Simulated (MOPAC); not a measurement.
# S2O (Disulfur monoxide): PM6-D3, part 2 of 2

MOPAC 23.2.5. The steps go on from the part before.

## (3) The doublet cation: the energy at PM6-D3

Contents of os2.mop:

```
PM6-D3 CHARGE=1 1SCF UHF DISP THREADS=1 AUX(PRECISION=6)
job OS2

O 0.540083 1 1.215112 1 0.535665 1
S 0.469545 1 -0.148368 1 0.140339 1
S -0.973509 1 -1.056417 1 -0.650628 1
```

The run is started by

```bash
$ mopac os2.mop
```

os2.out:

```text
MOPAC v23.2.5
PM6-D3 CALCULATION RESULTS

 *  PM6-D3     - CORRECT DISPERSION USING D3 METHOD
 *  UHF        - UNRESTRICTED HARTREE-FOCK CALCULATION
 *
 *
 *
 *                 CHARGE ON SYSTEM = +1
 *
 *
 *
 *  1SCF       - DO 1 SCF AND THEN STOP
 *  THREADS=1  - MULTI-THREADING NOT USED
 *  AUX        - OUTPUT AUXILIARY INFORMATION
 *  DISP       - PRINT DISPERSION AND HYDROGEN BOND ENERGIES
PM6-D3 CHARGE=1 1SCF UHF DISP THREADS=1 AUX(PRECISION=6)
 job OS2

   ATOM   CHEMICAL          X               Y               Z
  NUMBER   SYMBOL      (ANGSTROMS)     (ANGSTROMS)     (ANGSTROMS)

     1       O          0.54008300  *   1.21511200  *   0.53566500  *
     2       S          0.46954500  *  -0.14836800  *   0.14033900  *
     3       S         -0.97350900  *  -1.05641700  *  -0.65062800  *

          CARTESIAN COORDINATES

    NO.       ATOM           X           Y           Z

     1         O          0.5401      1.2151      0.5357
     2         S          0.4695     -0.1484      0.1403
     3         S         -0.9735     -1.0564     -0.6506

           Empirical Formula: O S2  =     3 atoms

      MOLECULAR POINT GROUP   :   Cs

          UHF CALCULATION, NO. OF ALPHA ELECTRONS =    9
                           NO. OF BETA  ELECTRONS =    8

 -------------------------------------------------------------------------------
 PM6-D3 CHARGE=1 1SCF UHF DISP THREADS=1 AUX(PRECISION=6)
 job OS2

     1SCF WAS SPECIFIED, SO BFGS WAS NOT USED
     SCF FIELD WAS ACHIEVED

                              PM6-D3 CALCULATION

          FINAL HEAT OF FORMATION =        199.74999 KCAL/MOL =     835.75396 KJ/MOL

          TOTAL ENERGY            =     -14534.72092 KCAL/MOL = ELECTRONIC ENERGY + CORE-CORE REPULSION
          ENERGY OF ATOMS         =      14734.64618 KCAL/MOL
                              SUM =        199.92525 KCAL/MOL
          DISPERSION ENERGY       =         -0.17526 KCAL/MOL
                              SUM =        199.74999 KCAL/MOL = FINAL HEAT OF FORMATION

          TOTAL ENERGY            =       -630.28515 EV
          ELECTRONIC ENERGY       =      -1274.64226 EV
          CORE-CORE REPULSION     =        644.35711 EV
          COSMO AREA              =         91.60 SQUARE ANGSTROMS
          COSMO VOLUME            =         75.87 CUBIC ANGSTROMS

          IONIZATION POTENTIAL    =         15.711001 EV
          ALPHA SOMO LUMO (EV)    =        -15.866 -7.509
          BETA  SOMO LUMO (EV)    =        -15.711 -8.678
          NO. OF ALPHA ELECTRONS  =          9
          NO. OF BETA  ELECTRONS  =          8
          MOLECULAR WEIGHT        =         80.1194         POINT GROUP:  Cs

          MOLECULAR DIMENSIONS (Angstroms)

            Atom       Atom       Distance
            S     3    O     1     2.97626
            S     2    S     3     0.70526
            O     1    S     2     0.00000

          SCF CALCULATIONS        =          1

          WALL-CLOCK TIME         =      0.035 SECONDS
          COMPUTATION TIME        =      0.036 SECONDS

   ATOM   CHEMICAL          X               Y               Z
  NUMBER   SYMBOL      (ANGSTROMS)     (ANGSTROMS)     (ANGSTROMS)

     1       O          0.54008300  *   1.21511200  *   0.53566500  *
     2       S          0.46954500  *  -0.14836800  *   0.14033900  *
     3       S         -0.97350900  *  -1.05641700  *  -0.65062800  *

                             CARTESIAN COORDINATES

   1    O        0.540083000     1.215112000     0.535665000
   2    S        0.469545000    -0.148368000     0.140339000
   3    S       -0.973509000    -1.056417000    -0.650628000

           Empirical Formula: O S2  =     3 atoms

      MOLECULAR POINT GROUP   :   Cs

          ALPHA EIGENVALUES
 -39.26405 -35.04358 -26.78733 -20.76960 -20.45378 -20.06515 -16.98498 -15.87154
 -15.86579  -7.50873  -6.88533  -6.02495  -4.52245  -4.47836  -4.11480  -3.76990
  -3.76914  -3.03445   0.44414   0.47899   0.81107   1.36844

           BETA EIGENVALUES
 -38.30528 -34.39123 -25.81084 -20.03078 -19.82702 -19.29062 -15.82486 -15.71100
  -8.67807  -6.90007  -5.97719  -4.53054  -4.31150  -4.21304  -3.71822  -3.71814
  -3.13449   1.05393   1.07996   1.28199   1.65161   3.18041

              NET ATOMIC CHARGES AND DIPOLE CONTRIBUTIONS

  ATOM NO.   TYPE          CHARGE      No. of ELECS.   s-Pop       p-Pop       d-Pop
    1          O          -0.313851        6.3139     1.88862     4.42523
    2          S           1.337872        4.6621     1.73159     2.41647     0.51407
    3          S          -0.024021        6.0240     1.96704     3.85393     0.20305
 DIPOLE           X         Y         Z       TOTAL
 POINT-CHG.     2.766    -1.513     0.636     3.217
 HYBRID        -1.713    -0.832    -0.873     2.095
 SUM            1.053    -2.345    -0.236     2.581

          ATOMIC ORBITAL ELECTRON POPULATIONS

     Atom    s        px        py        pz      x^2-y^2     xz        z^2       yz        xy
    1  O   1.88862   1.59510   1.27561   1.55451
    2  S   1.73159   0.83209   0.80549   0.77889   0.14487   0.02903   0.05251   0.14297   0.14468
    3  S   1.96704   0.91669   1.51997   1.41727   0.05194   0.04220   0.03374   0.02641   0.04877

                    (SZ)    =    0.500000
                    (S**2)  =    0.780555

          ATOMIC ORBITAL SPIN POPULATIONS

    Atom   Total    s     px     py     pz   x^2-y^2  xz     z^2    yz     xy
         Atomic
    1  O  0.1553  0.001  0.038  0.105  0.010
    2  S  0.6661  0.116  0.137 -0.007  0.064  0.098  0.017  0.029  0.105  0.105
    3  S  0.1786 -0.001  0.253 -0.072 -0.037  0.017  0.009  0.003  0.002  0.004

 *                    *
 * JOB ENDED NORMALLY *
 *                    *

 TOTAL JOB TIME:             0.05 SECONDS

 == MOPAC DONE ==
```

Wall time 0.06 s (1 thread of Arm Neoverse N1, shared host).

## (4) Outcome

The summary covers parts 1 to 2.

At PM6-D3:

```
                                          quantity           value
                  run 2, PM6-D3: heat of formation   -7.3 kcal/mol
         run 2, PM6-D3: lowest harmonic wavenumber        249 cm⁻¹
        run 2, PM6-D3: highest harmonic wavenumber       1146 cm⁻¹
                  run 2, PM6-D3: zero-point energy     12.3 kJ/mol
                      doublet cation: total energy    -23.16255 Eh
        doublet cation: HOMO energy (over α and β)       -15.71 eV
        doublet cation: LUMO energy (over α and β)        -8.68 eV
                 doublet cation: dispersion energy    -0.73 kJ/mol
                 doublet cation: heat of formation  199.7 kcal/mol
                              doublet cation: ⟨S²⟩           0.781
vertical ionisation energy (to the doublet cation)        8.980 eV
```

The vertical ionisation energy comes to 8.98 eV (866 kJ/mol). All 3 modes (run 2, PM6-D3) are real, so the shape is a minimum at this level.
